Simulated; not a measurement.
**O₂ (triplet): B2PLYP, RPA-PBE over vertical spin and charge gaps, 6-31G**

Aim: run O₂ (triplet) with these functionals over vertical spin and charge gaps, and hold them against the top wave-function level at the same points.

Method: 6-31G, all electrons in the functionals, frozen cores in the correlation of double hybrids and RPA; program: unnamed code, Gaussian basis.

The runs, in order: B2PLYP, RPA-PBE, at charge 0, triplet; charge 0, singlet; charge 0, quintet; charge 1, doublet; charge 1, quartet.

14 further runs of the same task are left out: 5 that didn't finish, 9 set aside as unsound or not needed. Runs told in other sessions of the task aren't counted.

### Step 1. The system

The geometry is a PBE0/def2-TZVP stationary point (not a proven minimum).

2 atoms, charge 0, spin multiplicity 3.

Atoms are counted from 1 here; the program's logs count them from 0.

Bond lengths: O1–O2 1.193 Å.

No dispersion term is added.

The geometry shown and the zero of energy belong to the point charge 0, triplet. The yardstick, FCI, and other wave-function levels (R restricted, U unrestricted, valence and pair active spaces) come from earlier runs.

### Step 2. B2PLYP, charge 0, triplet

in.yaml reads:

```yaml
crystal:
  periodic: [false, false, false]
  atoms:
    - {symbol: O, position_ang: [0.000000, 0.000000, 0.000000]}
    - {symbol: O, position_ang: [0.000000, 0.000000, 1.192820]}
basis:
  gaussian: {orbitals: 6-31G}
magnetization: {spin_polarized: true, initial_magnetization: 2}
hamiltonian: {xc: {name: B2PLYP}}
correlation: {electrons: outside_noble_gas}
```

Launch:

```console
$ dft run in.yaml --threads 1 --pin off --events-out ev --progress --plain --max-ram 2393MiB
```

After this run come: B2PLYP, charge 0, singlet; B2PLYP, charge 0, quintet; B2PLYP, charge 1, doublet; B2PLYP, charge 1, quartet; RPA-PBE, charge 0, triplet; RPA-PBE, charge 0, singlet; RPA-PBE, charge 0, quintet; RPA-PBE, charge 1, doublet; RPA-PBE, charge 1, quartet.

Before running them: what should the planned runs give, taken together? Wanted: triplet to singlet, FCI; triplet to quintet, FCI; ionisation to the doublet cation, FCI; ionisation to the quartet cation, FCI; largest miss, B2PLYP; largest miss, RPA-PBE.

The runs gave:

| quantity | value |
| --- | --- |
| triplet to singlet, FCI | 26.8 kcal/mol |
| triplet to quintet, FCI | 340.5 kcal/mol |
| ionisation to the doublet cation, FCI | 278.4 kcal/mol |
| ionisation to the quartet cation, FCI | 384.4 kcal/mol |
| largest miss, B2PLYP | +21.5 kcal/mol (ionisation to the doublet cation) |
| largest miss, RPA-PBE | -4.7 kcal/mol (ionisation to the doublet cation) |

Of the functionals, RPA-PBE keep the smallest largest miss at the points compared (at most 4.7 kcal/mol) and B2PLYP strays most (21.5 kcal/mol, at ionisation to the doublet cation). B2PLYP, RPA-PBE clearly break the spin symmetry at some points (⟨S²⟩ up to 1.01 above the pure value), so energy there is bought with a mixed spin. Functionals and the yardstick converge differently with the basis, so part of each miss in 6-31G is the basis.

**Sources of the measured values.**

From a printed reference work, monograph, for the gas of O2: ionisation energy 12.3 eV (vertical).

Cost: 15 timed runs behind this (inputs of 2 atoms) took 0.36 s to 3.2 min of wall time each (median 1.2 s), on one thread of Arm Neoverse V1. The hosts were shared with other jobs. The program was a development build.
